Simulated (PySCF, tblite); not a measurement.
# ClF: changes of charge, part 2 of 4

tblite 0.8.0 and PySCF 2.14.0. Atoms count from 0.

### 15 Geometry optimisation with GFN2-xTB

This step treats ClF− (doublet), labelled `[Cl-].[F]` (the label fixes atoms and charge, not where charge and spin sit).

The job: settings as JSON, then the geometry in Å.

```
{"job": {"kind": "relax", "xc": "GFN2-xTB", "basis": "xTB"}, "charge": -1, "multiplicity": 2}
F      0.842600    -0.009300    -0.014000
Cl    -0.831600     0.014400    -0.042500
```

The log of the run:

```text
step      E/eV     max force
  0    -255.48325    9.796
  1    -257.23140    3.286
  2    -257.55727    1.484
  3    -257.67484    0.613
  4    -257.70873    0.240
  5    -257.71692    0.078
  6    -257.71813    0.018
  7    -257.71821    0.002
```

Relaxation path:

```csv
step,energy from step 0 (eV),largest force (eV/Å)
0,0.0000,9.7964
1,-1.7482,3.2858
2,-2.0740,1.4844
3,-2.1916,0.6131
4,-2.2255,0.2401
5,-2.2337,0.0780
6,-2.2349,0.0180
7,-2.2350,0.0020
```

The bond:

```csv
bond,before (Å),after (Å),change (Å)
F0–Cl1,1.675,2.380,+0.706
```

The end geometry stands in the next job.

### 16 Harmonic vibrations with GFN2-xTB

The job: settings as JSON, then the geometry in Å.

```
{"job": {"kind": "ir", "xc": "GFN2-xTB", "basis": "xTB"}, "charge": -1, "multiplicity": 2}
F      1.195364    -0.014329    -0.008042
Cl    -1.184337     0.019402    -0.048552
```

The log of the run:

```text
mode    cm-1     km/mol
  1     212.2      1.60
ZPE 1.269  H(298)-E 11.368  G(298)-E -59.389 kJ/mol  S 237.32 J/(mol K)
```

Which atoms move in the most intense modes:

```csv
cm⁻¹,km/mol,atoms
212,1.6,"F0 65 %, Cl1 35 %"
```

### 17 Geometry optimisation at PBE0-D3(BJ)/ma-def2-SVP

This step treats ClF− (doublet), labelled `[Cl-].[F]` (the label fixes atoms and charge, not where charge and spin sit).

The job: settings as JSON, then the geometry in Å.

```
{"job": {"xc": "PBE0", "basis": "ma-def2-SVP", "d3": "d3bj", "grid": 1, "kind": "geom"}, "charge": -1, "multiplicity": 2}
F      0.826393    -0.003212    -0.008765
Cl    -0.820879     0.005748    -0.019532
```

The log of the run:

```text
step   0  E = -559.51883332  max force = 0.191702
step   1  E = -559.57013793  max force = 0.087959
step   2  E = -559.58922316  max force = 0.035960
step   3  E = -559.59458620  max force = 0.014156
step   4  E = -559.59587707  max force = 0.004441
step   5  E = -559.59604515  max force = 0.000934
step   6  E = -559.59605292  max force = 0.000086
optimisation converged
```

It took 2.5 s on 1 thread of Intel Xeon 6975P-C, shared host.

The steps of the relaxation:

```csv
step,energy from step 0 (eV),largest force component (eV/Å)
0,0.0000,9.8577
1,-1.3961,4.5230
2,-1.9154,1.8491
3,-2.0613,0.7279
4,-2.0965,0.2284
5,-2.1010,0.0480
6,-2.1013,0.0044
```

The bond:

```csv
bond,before (Å),after (Å),change (Å)
F0–Cl1,1.647,2.254,+0.607
```

The next job starts from the end point, and lists it.

```csv
at the end point,value
point group (found at 0.08 Å tolerance),Cinfv
"rotational constants (GHz, main isotopes)","8.078, 8.078"
⟨S²⟩,0.755
```

### 18 Harmonic vibrations (ClF− (doublet), [Cl-].[F]): PBE0-D3(BJ)/ma-def2-SVP

The job: settings as JSON, then the geometry in Å.

```
{"job": {"xc": "PBE0", "basis": "ma-def2-SVP", "d3": "d3bj", "grid": 2, "kind": "hessian"}, "charge": -1, "multiplicity": 2}
F      1.129922    -0.004695    -0.006983
Cl    -1.124407     0.007231    -0.021314
```

The log of the run:

```text
coarse grid: 2712 points
cycle   1  E = -559.4459701953  dE = -2.396e-01  |g| = 4.413e-01  |ddm| = 7.820e-01
cycle   2  E = -559.0752047460  dE =  3.708e-01  |g| = 1.095e+00  |ddm| = 1.078e+00
cycle   3  E = -559.5367415926  dE = -4.615e-01  |g| = 6.897e-02  |ddm| = 7.220e-01
cycle   4  E = -559.5375826671  dE = -8.411e-04  |g| = 7.178e-02  |ddm| = 1.328e-01
cycle   5  E = -559.5397259576  dE = -2.143e-03  |g| = 2.177e-02  |ddm| = 5.051e-02
cycle   6  E = -559.5399462323  dE = -2.203e-04  |g| = 9.043e-04  |ddm| = 2.346e-02
cycle   7  E = -559.5399472506  dE = -1.018e-06  |g| = 3.212e-04  |ddm| = 2.055e-03
final grid: 23352 points
cycle   8  E = -559.5960847807  dE = -1.238e-06  |g| = 2.226e-03  |ddm| = 4.427e-03
cycle   9  E = -559.5960768413  dE =  7.939e-06  |g| = 4.898e-03  |ddm| = 5.665e-03
cycle  10  E = -559.5960871510  dE = -1.031e-05  |g| = 4.618e-04  |ddm| = 3.564e-03
cycle  11  E = -559.5960872423  dE = -9.131e-08  |g| = 6.197e-05  |ddm| = 4.886e-04
cycle  12  E = -559.5960872456  dE = -3.309e-09  |g| = 1.779e-05  |ddm| = 1.167e-04
cycle  13  E = -559.5960872458  dE = -1.585e-10  |g| = 7.390e-06  |ddm| = 1.962e-05
cycle  14  E = -559.5960872458  dE = -3.115e-11  |g| = 1.353e-06  |ddm| = 7.973e-06
converged SCF energy = -559.5960872458

mode    cm-1
  1     319.3
ZPE 1.910  H(298)-E 11.627  G(298)-E -57.972 kJ/mol  S 233.44 J/(mol K)
```

Run time: 4.2 s. Hardware: 1 thread of Intel Xeon 6975P-C, shared host.

Zero-point energy 1.91 kJ/mol (xTB gave 1.27).

### 19 Single point (ClF): PBE0-D3(BJ)/ma-def2-TZVP

Geometry: PBE0-D3(BJ)/ma-def2-SVP, that of another charge or spin state.

The job: settings as JSON, then the geometry in Å.

```
{"job": {"kind": "sp", "xc": "PBE0", "basis": "ma-def2-TZVP", "d3": "d3bj", "grid": 2}, "charge": 0, "multiplicity": 1}
F      1.129922    -0.004695    -0.006983
Cl    -1.124407     0.007231    -0.021314
```

The log of the run:

```text
coarse grid: 2712 points
cycle   1  E = -559.5754205308  dE = -2.877e-02  |g| = 6.429e-01  |ddm| = 1.027e+00
cycle   2  E = -558.6536458876  dE =  9.218e-01  |g| = 2.001e+00  |ddm| = 1.382e+00
cycle   3  E = -559.6779826056  dE = -1.024e+00  |g| = 1.306e-01  |ddm| = 1.039e+00
cycle   4  E = -559.6812837283  dE = -3.301e-03  |g| = 4.801e-02  |ddm| = 5.605e-02
cycle   5  E = -559.6816319536  dE = -3.482e-04  |g| = 2.411e-02  |ddm| = 1.596e-02
cycle   6  E = -559.6817545077  dE = -1.226e-04  |g| = 4.240e-03  |ddm| = 1.081e-02
cycle   7  E = -559.6817590358  dE = -4.528e-06  |g| = 6.066e-04  |ddm| = 2.996e-03
final grid: 23352 points
cycle   8  E = -559.6855171206  dE = -1.057e-05  |g| = 2.187e-03  |ddm| = 7.156e-03
cycle   9  E = -559.6855153425  dE =  1.778e-06  |g| = 3.549e-03  |ddm| = 2.512e-03
cycle  10  E = -559.6855161573  dE = -8.147e-07  |g| = 2.613e-03  |ddm| = 2.811e-03
cycle  11  E = -559.6855176429  dE = -1.486e-06  |g| = 1.859e-04  |ddm| = 1.507e-03
cycle  12  E = -559.6855176515  dE = -8.590e-09  |g| = 3.039e-05  |ddm| = 1.329e-04
converged SCF energy = -559.6855176515
```

Run time: 0.4 s. Hardware: 1 thread of Intel Xeon 6975P-C, shared host.

### 20 Single point (ClF− (doublet), [Cl-].[F]): PBE0-D3(BJ)/ma-def2-TZVP

Geometry: PBE0-D3(BJ)/ma-def2-SVP.

The job: settings as JSON, then the geometry in Å.

```
{"job": {"kind": "sp", "xc": "PBE0", "basis": "ma-def2-TZVP", "d3": "d3bj", "grid": 2}, "charge": -1, "multiplicity": 2}
F      1.129922    -0.004695    -0.006983
Cl    -1.124407     0.007231    -0.021314
```

The log of the run:

```text
final grid: 23352 points
cycle   1  E = -559.7591972469  dE =  4.801e-02  |g| = 5.548e-01  |ddm| = 6.375e-01
cycle   2  E = -559.5694532602  dE =  1.897e-01  |g| = 9.747e-01  |ddm| = 7.293e-01
cycle   3  E = -559.8559460320  dE = -2.865e-01  |g| = 1.206e-01  |ddm| = 4.371e-01
cycle   4  E = -559.8614260118  dE = -5.480e-03  |g| = 4.443e-02  |ddm| = 1.222e-01
cycle   5  E = -559.8622935266  dE = -8.675e-04  |g| = 9.347e-03  |ddm| = 3.217e-02
cycle   6  E = -559.8623293004  dE = -3.577e-05  |g| = 1.798e-03  |ddm| = 5.764e-03
cycle   7  E = -559.8623316852  dE = -2.385e-06  |g| = 6.794e-04  |ddm| = 2.365e-03
cycle   8  E = -559.8623319448  dE = -2.596e-07  |g| = 3.052e-04  |ddm| = 7.215e-04
cycle   9  E = -559.8623319914  dE = -4.664e-08  |g| = 2.743e-05  |ddm| = 2.770e-04
cycle  10  E = -559.8623319920  dE = -6.088e-10  |g| = 1.298e-05  |ddm| = 3.997e-05
converged SCF energy = -559.8623319920
```

Run time: 0.73 s. Hardware: 1 thread of Intel Xeon 6975P-C, shared host.

### 21 Changes of charge: PBE0-D3(BJ)/ma-def2-TZVP

This step combines the energies above: geometries from PBE0-D3(BJ)/ma-def2-SVP, zero-point and thermal terms from PBE0-D3(BJ)/ma-def2-SVP.

The job: settings as JSON, then the geometry in Å.

```
{"job": {"kind": "rx", "dirs": [1, -1], "geom": {"xc": "PBE0", "basis": "ma-def2-SVP", "d3": "d3bj", "grid": 1}, "hess": 1, "level": {"xc": "PBE0", "basis": "ma-def2-TZVP", "d3": "d3bj"}}, "charge": 0, "multiplicity": 1}
F      0.826393    -0.003212    -0.008765
Cl    -0.820879     0.005748    -0.019532
```

Output (the driver's rows laid out field by field):

```text
ionisation and electron attachment, PBE0-D3(BJ)/ma-def2-TZVP // PBE0-D3(BJ)/ma-def2-SVP

row 1
  change                  oxidation
  charge                  1
  multiplicity            2
  vertical_ev             12.744
  vertical_s2             0.754
  formula                 ClF
  smiles                  F[Cl+]
  kept                    yes
  pieces                  1
  point_group             Cinfv
  adiabatic_electronic_ev 12.498
  adiabatic_ev            12.5072
  free_energy_ev          12.4927
  s2                      0.754
  bonds_moved             0 1 1.647 1.554
  spin_on                 1 Cl 0.787; 0 F 0.213
  charge_moved            1 Cl 0.778; 0 F 0.222
  vertical_back_ev        12.4361
  relaxation_parent_ev    0.0619
  relaxation_ion_ev       0.2459
  reorganisation_ev       0.3078

row 2
  change                  reduction
  charge                  -1
  multiplicity            2
  vertical_ev             0.7672
  vertical_s2             0.753
  formula                 ClF
  smiles                  [Cl-].[F]
  kept                    no
  pieces                  2
  point_group             Cinfv
  adiabatic_electronic_ev 2.4779
  adiabatic_ev            2.5075
  free_energy_ev          2.5472
  s2                      0.756
  bonds_moved             0 1 1.647 2.254
  spin_on                 1 Cl 0.534; 0 F 0.466
  charge_moved            1 Cl -0.785; 0 F -0.215
  vertical_back_ev        4.8114
  relaxation_parent_ev    2.3335
  relaxation_ion_ev       1.7107
  reorganisation_ev       4.0442
```

Run time: 21 s. Hardware: 1 thread of Intel Xeon 6975P-C, shared host.

Energy taken up on oxidation, or given off on reduction (eV; adiabatic with zero-point energy):

```csv
change,product,vertical,adiabatic,free energy,reorganisation,⟨S²⟩
oxidation (multiplicity 2),F[Cl+],12.74,12.51,12.49,0.31,0.75
reduction (multiplicity 2),"ClF (held by a long bond, 2.25 Å)",0.77,2.51,2.55,4.04,0.76
```

On oxidation to multiplicity 2 charge changes most on Cl1 (+0.78 e), F0 (+0.22 e); the spin sits on Cl1 (0.79), F0 (0.21); the bond F0–Cl1 goes from 1.647 to 1.554 Å.

On reduction to multiplicity 2 charge changes most on Cl1 (-0.79 e), F0 (-0.21 e); the spin sits on Cl1 (0.53), F0 (0.47); the bond F0–Cl1 goes from 1.647 to 2.254 Å.

### 22 Single point (ClF): wavefunction

Geometry: PBE0-D3(BJ)/ma-def2-SVP.

The job: settings as JSON, then the geometry in Å.

```
{"job": {"kind": "sp", "xc": "CCSD(T)", "basis": "aug-cc-pVTZ", "grid": 2}, "charge": 0, "multiplicity": 1}
F      0.826393    -0.003212    -0.008765
Cl    -0.820879     0.005748    -0.019532
```

Level: wavefunction single point, frozen core, gas phase.

The log of the run:

```text
final grid: 23352 points
cycle   1  E = -558.8774387480  dE =  1.136e-02  |g| = 3.544e-01  |ddm| = 1.866e+00
cycle   2  E = -558.8989442812  dE = -2.151e-02  |g| = 1.587e-01  |ddm| = 4.459e-01
cycle   3  E = -558.9025929207  dE = -3.649e-03  |g| = 4.566e-02  |ddm| = 1.583e-01
cycle   4  E = -558.9029422151  dE = -3.493e-04  |g| = 1.167e-02  |ddm| = 4.746e-02
cycle   5  E = -558.9029817587  dE = -3.954e-05  |g| = 1.693e-03  |ddm| = 1.368e-02
cycle   6  E = -558.9029830081  dE = -1.249e-06  |g| = 3.242e-04  |ddm| = 2.193e-03
cycle   7  E = -558.9029830782  dE = -7.005e-08  |g| = 1.031e-04  |ddm| = 6.920e-04
cycle   8  E = -558.9029830838  dE = -5.599e-09  |g| = 2.969e-05  |ddm| = 2.053e-04
converged SCF energy = -558.9029830838
E(HF, exact integrals) = -558.9030812507
E(MP2) = -559.3617874169
E(CCSD) = -559.3781103321
E(CCSD(T)) = -559.3966965370
T1 diagnostic = 0.0125
```

It took 9.1 s on 1 thread of Intel Xeon 6975P-C, shared host; peak memory 0.58 GiB.

### 23 Single point (ClF+ (doublet)): wavefunction

Geometry: PBE0-D3(BJ)/ma-def2-SVP, that of another charge or spin state.

The job: settings as JSON, then the geometry in Å.

```
{"job": {"kind": "sp", "xc": "CCSD(T)", "basis": "aug-cc-pVTZ", "grid": 2}, "charge": 1, "multiplicity": 2}
F      0.826393    -0.003212    -0.008765
Cl    -0.820879     0.005748    -0.019532
```

With the program's defaults for keys left out, this is: wavefunction single point, frozen core, gas phase.

The log of the run:

```text
final grid: 23352 points
cycle   1  E = -558.4524780175  dE = -4.579e-02  |g| = 9.820e-02  |ddm| = 5.978e-01
cycle   2  E = -558.4564023913  dE = -3.924e-03  |g| = 5.539e-02  |ddm| = 1.453e-01
cycle   3  E = -558.4576892693  dE = -1.287e-03  |g| = 2.222e-02  |ddm| = 6.409e-02
cycle   4  E = -558.4582175815  dE = -5.283e-04  |g| = 1.155e-02  |ddm| = 3.620e-02
cycle   5  E = -558.4585691055  dE = -3.515e-04  |g| = 6.477e-03  |ddm| = 3.914e-02
cycle   6  E = -558.4587167974  dE = -1.477e-04  |g| = 2.798e-03  |ddm| = 3.416e-02
cycle   7  E = -558.4587381084  dE = -2.131e-05  |g| = 2.094e-03  |ddm| = 1.088e-02
cycle   8  E = -558.4587519655  dE = -1.386e-05  |g| = 1.937e-03  |ddm| = 7.456e-03
cycle   9  E = -558.4587865519  dE = -3.459e-05  |g| = 1.597e-03  |ddm| = 2.095e-02
cycle  10  E = -558.4588421796  dE = -5.563e-05  |g| = 8.024e-04  |ddm| = 5.401e-02
cycle  11  E = -558.4588505010  dE = -8.321e-06  |g| = 3.153e-04  |ddm| = 2.094e-02
cycle  12  E = -558.4588516613  dE = -1.160e-06  |g| = 7.577e-05  |ddm| = 9.701e-03
cycle  13  E = -558.4588516825  dE = -2.122e-08  |g| = 2.724e-05  |ddm| = 1.191e-03
cycle  14  E = -558.4588516833  dE = -7.891e-10  |g| = 8.973e-06  |ddm| = 1.302e-04
converged SCF energy = -558.4588516833
E(HF, exact integrals) = -558.4589377167
E(MP2) = -558.8858427786
E(CCSD) = -558.9087890331
E(CCSD(T)) = -558.9285814040
T1 diagnostic = 0.0554
```

Run time: 53 s. Hardware: 1 thread of Intel Xeon 6975P-C, shared host; peak memory 3.1 GiB.

### 24 Single point (ClF): wavefunction

Geometry: PBE0-D3(BJ)/ma-def2-SVP, that of another charge or spin state.

The job: settings as JSON, then the geometry in Å.

```
{"job": {"kind": "sp", "xc": "CCSD(T)", "basis": "aug-cc-pVTZ", "grid": 2}, "charge": 0, "multiplicity": 1}
F      0.782223    -0.005038    -0.019200
Cl    -0.771195     0.010111    -0.037394
```

Level: wavefunction single point, frozen core, gas phase.

The log of the run:

```text
final grid: 23352 points
cycle   1  E = -558.8785565707  dE =  1.907e-01  |g| = 3.596e-01  |ddm| = 1.890e+00
cycle   2  E = -558.9012009254  dE = -2.264e-02  |g| = 1.308e-01  |ddm| = 4.035e-01
cycle   3  E = -558.9038206186  dE = -2.620e-03  |g| = 3.536e-02  |ddm| = 1.204e-01
cycle   4  E = -558.9040688031  dE = -2.482e-04  |g| = 1.250e-02  |ddm| = 4.045e-02
cycle   5  E = -558.9041111866  dE = -4.238e-05  |g| = 2.295e-03  |ddm| = 1.386e-02
cycle   6  E = -558.9041137743  dE = -2.588e-06  |g| = 6.475e-04  |ddm| = 3.352e-03
cycle   7  E = -558.9041140875  dE = -3.132e-07  |g| = 1.906e-04  |ddm| = 1.660e-03
cycle   8  E = -558.9041141110  dE = -2.343e-08  |g| = 2.984e-05  |ddm| = 5.466e-04
cycle   9  E = -558.9041141115  dE = -5.579e-10  |g| = 2.873e-06  |ddm| = 8.433e-05
converged SCF energy = -558.9041141115
E(HF, exact integrals) = -558.9042156787
E(MP2) = -559.3573403744
E(CCSD) = -559.3741665878
E(CCSD(T)) = -559.3915803246
T1 diagnostic = 0.0114
```

It took 12 s on 1 thread of Intel Xeon 6975P-C, shared host; peak memory 0.67 GiB.

### 25 Single point (ClF+ (doublet), F[Cl+]): wavefunction

Geometry: PBE0-D3(BJ)/ma-def2-SVP.

The job: settings as JSON, then the geometry in Å.

```
{"job": {"kind": "sp", "xc": "CCSD(T)", "basis": "aug-cc-pVTZ", "grid": 2}, "charge": 1, "multiplicity": 2}
F      0.782223    -0.005038    -0.019200
Cl    -0.771195     0.010111    -0.037394
```

Level: wavefunction single point, frozen core, gas phase.

The log of the run:

```text
final grid: 23352 points
cycle   1  E = -558.4661040993  dE = -4.486e-02  |g| = 8.990e-02  |ddm| = 5.908e-01
cycle   2  E = -558.4694309287  dE = -3.327e-03  |g| = 3.705e-02  |ddm| = 1.282e-01
cycle   3  E = -558.4700857927  dE = -6.549e-04  |g| = 1.739e-02  |ddm| = 4.602e-02
cycle   4  E = -558.4703506723  dE = -2.649e-04  |g| = 9.141e-03  |ddm| = 2.693e-02
cycle   5  E = -558.4704978225  dE = -1.472e-04  |g| = 4.480e-03  |ddm| = 2.391e-02
cycle   6  E = -558.4705618479  dE = -6.403e-05  |g| = 1.764e-03  |ddm| = 2.077e-02
cycle   7  E = -558.4705694562  dE = -7.608e-06  |g| = 4.753e-04  |ddm| = 8.389e-03
cycle   8  E = -558.4705698673  dE = -4.110e-07  |g| = 1.961e-04  |ddm| = 1.819e-03
cycle   9  E = -558.4705699527  dE = -8.542e-08  |g| = 1.053e-04  |ddm| = 6.804e-04
cycle  10  E = -558.4705699830  dE = -3.027e-08  |g| = 7.283e-05  |ddm| = 4.005e-04
cycle  11  E = -558.4705700078  dE = -2.485e-08  |g| = 3.823e-05  |ddm| = 5.319e-04
cycle  12  E = -558.4705700147  dE = -6.903e-09  |g| = 1.609e-05  |ddm| = 3.412e-04
converged SCF energy = -558.4705700147
E(HF, exact integrals) = -558.4706648196
E(MP2) = -558.8954007991
E(CCSD) = -558.9154128748
E(CCSD(T)) = -558.9338716657
T1 diagnostic = 0.0437
```

It took 48 s on 1 thread of Intel Xeon 6975P-C, shared host; peak memory 3.1 GiB.

### 26 Single point (ClF− (doublet)): wavefunction

Geometry: PBE0-D3(BJ)/ma-def2-SVP, that of another charge or spin state.

The job: settings as JSON, then the geometry in Å.

```
{"job": {"kind": "sp", "xc": "CCSD(T)", "basis": "aug-cc-pVTZ", "grid": 2}, "charge": -1, "multiplicity": 2}
F      0.826393    -0.003212    -0.008765
Cl    -0.820879     0.005748    -0.019532
```

Method: wavefunction single point, frozen core, gas phase.

The log of the run:

```text
final grid: 23352 points
cycle   1  E = -558.8892362217  dE = -1.906e-02  |g| = 9.011e-02  |ddm| = 3.919e-01
cycle   2  E = -558.8958901693  dE = -6.654e-03  |g| = 7.148e-02  |ddm| = 8.577e-01
cycle   3  E = -558.8985903992  dE = -2.700e-03  |g| = 3.142e-02  |ddm| = 1.975e-01
cycle   4  E = -558.9017475135  dE = -3.157e-03  |g| = 1.979e-02  |ddm| = 4.968e-01
cycle   5  E = -558.9032422372  dE = -1.495e-03  |g| = 7.506e-03  |ddm| = 4.387e-01
cycle   6  E = -558.9032806323  dE = -3.840e-05  |g| = 6.352e-03  |ddm| = 5.919e-02
cycle   7  E = -558.9033481330  dE = -6.750e-05  |g| = 1.130e-03  |ddm| = 6.463e-02
cycle   8  E = -558.9033498232  dE = -1.690e-06  |g| = 7.884e-04  |ddm| = 6.838e-03
cycle   9  E = -558.9033505304  dE = -7.071e-07  |g| = 3.228e-04  |ddm| = 1.083e-02
cycle  10  E = -558.9033506543  dE = -1.239e-07  |g| = 1.125e-04  |ddm| = 2.442e-03
cycle  11  E = -558.9033506726  dE = -1.831e-08  |g| = 3.253e-05  |ddm| = 6.623e-04
cycle  12  E = -558.9033506753  dE = -2.745e-09  |g| = 1.278e-05  |ddm| = 2.000e-04
converged SCF energy = -558.9033506753
E(HF, exact integrals) = -558.9034638296
E(MP2) = -559.3820831251
E(CCSD) = -559.3944161087
E(CCSD(T)) = -559.4137761946
T1 diagnostic = 0.0276
```

Wall time 59 s (1 thread of Intel Xeon 6975P-C, shared host); peak memory 3.1 GiB.

[end of part 2 of 4]
